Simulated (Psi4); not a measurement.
**CF4 (tetrafluoromethane): revPBE/aug-cc-pVDZ**

What is the vertical singlet–triplet gap of CF4 (tetrafluoromethane) at revPBE/aug-cc-pVDZ? 

Program for the calculation: Psi4 1.11.

5 further runs of the same task are left out: 4 that didn't finish, 1 set aside as unsound or not needed.

**Experimental background.**

Reference works give the enthalpy of formation of the gas from the elements as −933.03 kJ/mol under standard conditions [1] and as −933.2 kJ/mol [2]; a compiled value for 0 K is −927.9 kJ/mol [3]. The last is the closest to a calculated reaction energy, but it still contains zero-point motion. That of the molecule amounts to roughly 45 kJ/mol and is offset only in part by that of the elements.

The mean static polarisability, from the dielectric constant, is compiled as 4.270 × 10⁻⁴⁰ C² m² J⁻¹ [5]. A compiled polarisability volume of 38.38 × 10⁻²⁵ cm³ [6] is the same quantity in other units, and the two agree. A dielectric measurement also takes in the vibrational polarisation, which is large for the strongly polar C–F bonds, so a purely electronic polarisability at fixed nuclei lies lower.

The compiled proton affinity is 529.3 kJ/mol [4]. X-ray photoelectron spectroscopy of the free molecule gave a C 1s binding energy of 301.8 ± 0.2 eV, a compiled value from work of 1970 [7].

Two values are less secure. The compiled F 1s binding energy, 695.0 ± 0.2 eV by the same technique [7], is an old one and lies somewhat below later determinations. The first ionisation energy is compiled as 16.0 eV [8], but CF₄⁺ dissociates promptly to CF₃⁺ and F, so this figure is unsuitable for comparison with an adiabatic energy.

Sources

[1] a printed reference work, on standard thermodynamic data of inorganic and organic substances
[2] a printed reference work, on thermochemical and physical properties of inorganic compounds
[3] a printed reference work, on standard thermodynamic properties of substances
[4] a printed reference work, on gas-phase proton affinities of small molecules
[5] a printed reference work, on molecular polarisabilities and hyperpolarisabilities of small molecules
[6] a printed reference work, on physical properties of adsorbate gases and vapors
[7] a printed reference work, on core-level binding energies of small gas molecules
[8] a printed reference work, on ionization and energy loss in detector gases

This is context; the session makes no direct comparison.

### Step 1. The structure to begin with

CF4 has 5 atoms, charge 0, and is taken as a singlet. As SMILES, `FC(F)(F)F`. The coordinates come from a PBE0-D4/def2-TZVP relaxation.

Bond lengths: F1–C2 1.318 Å, C2–F3 1.318 Å, C2–F4 1.318 Å, C2–F5 1.318 Å. Angles: F1–C2–F3 109.5°, F1–C2–F4 109.5°, F1–C2–F5 109.5°, F3–C2–F4 109.5°, F3–C2–F5 109.5°, F4–C2–F5 109.5°.

### Step 2. Energy and forces at revPBE/aug-cc-pVDZ

run.py reads:

```python
import numpy as np
from ase.calculators.psi4 import Psi4
from ase import Atoms

mol = Atoms(['F', 'C', 'F', 'F', 'F'], positions=[
    [-0.850100, 0.025300, 0.989500],
    [0.010000, -0.014700, -0.008300],
    [1.157500, -0.501300, 0.420100],
    [-0.464000, -0.786000, -0.966200],
    [0.196600, 1.203000, -0.476700],
])
calc = Psi4(atoms=mol, method='revpbe', basis='aug-cc-pVDZ', memory='1600MB', num_threads=1, charge=0, multiplicity=1, label='psi4-calc')
calc.psi4.set_options({'puream': True, 'e_convergence': 1e-09, 'd_convergence': 1e-08, 'scf_type': 'pk', 'dft_radial_points': 99, 'dft_spherical_points': 590})
mol.calc = calc

forces = mol.get_forces()
print(f'energy: {mol.get_potential_energy():.6f} eV')
print('forces / eV A^-1')
print(np.round(forces, 5))
```

Started as:

```
$ python run.py
```

psi4-calc.dat:

```text
[...]
  Running in c1 symmetry.
[...]
  Nuclear repulsion =  206.220055212762844
[...]
  Multiplicity = 1
[...]
  Nalpha       = 21
  Nbeta        = 21
[...]
    Number of basis functions: 115
[...]
   @RKS iter   1:  -437.31799619551219    2.13047e-02   4.65221e-03 DIIS/ADIIS
[...]
   @RKS iter   9:  -437.40346457715054   -2.16005e-12   8.33747e-10 DIIS
[...]
    Orbital Energies [Eh]
    ---------------------
    Doubly Occupied:
       1A    -24.359736     2A    -24.359728     3A    -24.359716
       4A    -24.359701     5A    -10.235636     6A     -1.289489
       7A     -1.175343     8A     -1.175325     9A     -1.175301
      10A     -0.674075    11A     -0.587765    12A     -0.587758
      13A     -0.587751    14A     -0.447397    15A     -0.447393
      16A     -0.426137    17A     -0.426132    18A     -0.426129
      19A     -0.378380    20A     -0.378371    21A     -0.378366
[...]
  @RKS Final Energy:  -437.40346457715054
   => Energetics <=
    Nuclear Repulsion Energy =            206.2200552127628441
    One-Electron Energy =               -1016.9205571048164529
    Two-Electron Energy =                 420.4035004689135349
    DFT Exchange-Correlation Energy =     -47.1064631540105125
    Empirical Dispersion Energy =           0.0000000000000000
    VV10 Nonlocal Energy =                  0.0000000000000000
    Total Energy =                       -437.4034645771505438
[...]
 Multipole Moments:
 ------------------------------------------------------------------------------------
     Multipole            Electronic (a.u.)      Nuclear  (a.u.)        Total (a.u.)
 ------------------------------------------------------------------------------------
 L = 1.  Multiply by 2.5417464519 to convert [e a0] to [Debye]
 Dipole X            :         -0.0000073           -0.0000000           -0.0000073
 Dipole Y            :          0.0001293            0.0000257            0.0001550
 Dipole Z            :          0.0000940            0.0000129            0.0001069
 Magnitude           :                                                    0.0001884
[...]
  -Total Gradient:
     Atom            X                  Y                   Z
    ------   -----------------  -----------------  -----------------
       1        0.022933855948    -0.001072829072    -0.026594863009
       2       -0.000003063583     0.000041899775     0.000031110703
       3       -0.030595729332     0.012972507100    -0.011411671871
       4        0.012626902828     0.020552637263     0.025505288214
       5       -0.004960595556    -0.032458226356     0.012467042656
[...]
```

On the terminal:

```text
energy: -11902.354523 eV
forces / eV A^-1
[[-1.17931e+00  5.51700e-02  1.36756e+00]
 [ 1.60000e-04 -2.15000e-03 -1.60000e-03]
 [ 1.57330e+00 -6.67070e-01  5.86810e-01]
 [-6.49300e-01 -1.05686e+00 -1.31153e+00]
 [ 2.55080e-01  1.66907e+00 -6.41080e-01]]
```

It took 21 s on 1 thread of Intel Xeon 6975P-C (Granite Rapids), shared host; peak memory 0.7 GiB.

### Step 3. The triplet: the energy at U-revPBE/aug-cc-pVDZ

cf4.py reads:

```python
import psi4

psi4.set_memory(1600000000)
psi4.set_num_threads(1)
psi4.core.set_output_file('run.log', False)

mol = psi4.geometry("""
0 3
F     -1.60645618     0.04781007     1.86988400
C      0.01889726    -0.02777897    -0.01568473
F      2.18735799    -0.94731971     0.79387394
F     -0.87683292    -1.48532473    -1.82585338
F      0.37152016     2.27334053    -0.90083244
units au
symmetry c1
no_reorient
no_com
""")

options = {'reference': 'uks', 'puream': True, 'e_convergence': 1e-09, 'd_convergence': 1e-08, 'scf_type': 'pk', 'dft_radial_points': 99, 'dft_spherical_points': 590, 'maxiter': 100}
psi4.set_options(options)

result, w = psi4.energy("revpbe/aug-cc-pVDZ", return_wfn=True)
psi4.oeprop(w, "LOWDIN_CHARGES", "WIBERG_LOWDIN_INDICES", "DIPOLE", title="REVPBE")
print('E =', round(result, 9))
```

Started as:

```
$ python cf4.py
```

run.log:

```text
[...]
  Running in c1 symmetry.
[...]
  Nuclear repulsion =  206.220055342122350
[...]
  Multiplicity = 3
[...]
  Nalpha       = 22
  Nbeta        = 20
[...]
    Number of basis functions: 115
[...]
   @UKS iter   1:  -436.96325044028958    3.76050e-01   2.98630e-03 DIIS/ADIIS
[...]
   @UKS iter  31:  -437.00624031707622   -5.28644e-12   5.47282e-09 DIIS
[...]
   @S^2 Observed:                2.001234024E+00
[...]
    Orbital Energies [Eh]
    ---------------------
    Alpha Occupied:
       1A    -24.495693     2A    -24.495685     3A    -24.495672
       4A    -24.495666     5A    -10.331469     6A     -1.408389
       7A     -1.297934     8A     -1.297925     9A     -1.297585
      10A     -0.783816    11A     -0.700413    12A     -0.700410
      13A     -0.696313    14A     -0.579663    15A     -0.556599
      16A     -0.550250    17A     -0.550244    18A     -0.536326
      19A     -0.515726    20A     -0.495388    21A     -0.495385
      22A     -0.058853
    Alpha Virtual:
      23A     -0.016325    24A     -0.016322    25A     -0.014658
[...]
  @UKS Final Energy:  -437.00624031707622
   => Energetics <=
    Nuclear Repulsion Energy =            206.2200553421223503
    One-Electron Energy =               -1011.9867537063400960
    Two-Electron Energy =                 415.5584710929843482
    DFT Exchange-Correlation Energy =     -46.7980130458428079
    Empirical Dispersion Energy =           0.0000000000000000
    VV10 Nonlocal Energy =                  0.0000000000000000
    Total Energy =                       -437.0062403170762195
[...]
 Multipole Moments:
 ------------------------------------------------------------------------------------
     Multipole            Electronic (a.u.)      Nuclear  (a.u.)        Total (a.u.)
 ------------------------------------------------------------------------------------
 L = 1.  Multiply by 2.5417464519 to convert [e a0] to [Debye]
 Dipole X            :         -0.7937260            0.7936850           -0.0000410
 Dipole Y            :          1.1699978           -1.1701184           -0.0001206
 Dipole Z            :          0.6604892           -0.6604593            0.0000299
 Magnitude           :                                                    0.0001308
[...]
```

The script printed:

```text
E = -437.006240317
```

Wall time 43 s (1 thread of Intel Xeon 6975P-C (Granite Rapids), shared host); peak memory 0.68 GiB.

### Step 4. Results

Level: revPBE/aug-cc-pVDZ.

```
                                        quantity          value
                           singlet: total energy  -437.40346 Eh
                          singlet: dipole moment         0.00 D
                            singlet: HOMO energy      -10.30 eV
                            singlet: LUMO energy       -0.16 eV
                          singlet: HOMO–LUMO gap       10.13 eV
               singlet: largest force on an atom     1.807 eV/Å
                           triplet: total energy  -437.00624 Eh
                          triplet: dipole moment         0.00 D
     triplet: HOMO energy (highest over α and β)       -1.60 eV
                                   triplet: ⟨S²⟩          2.001
vertical energy of the triplet above the singlet      10.809 eV
```

What this shows: At this shape the triplet lies 10.81 eV (1043 kJ/mol) above the singlet. The largest force (singlet) is 1.81 eV/Å: the shape isn't a stationary point for this species at this level.
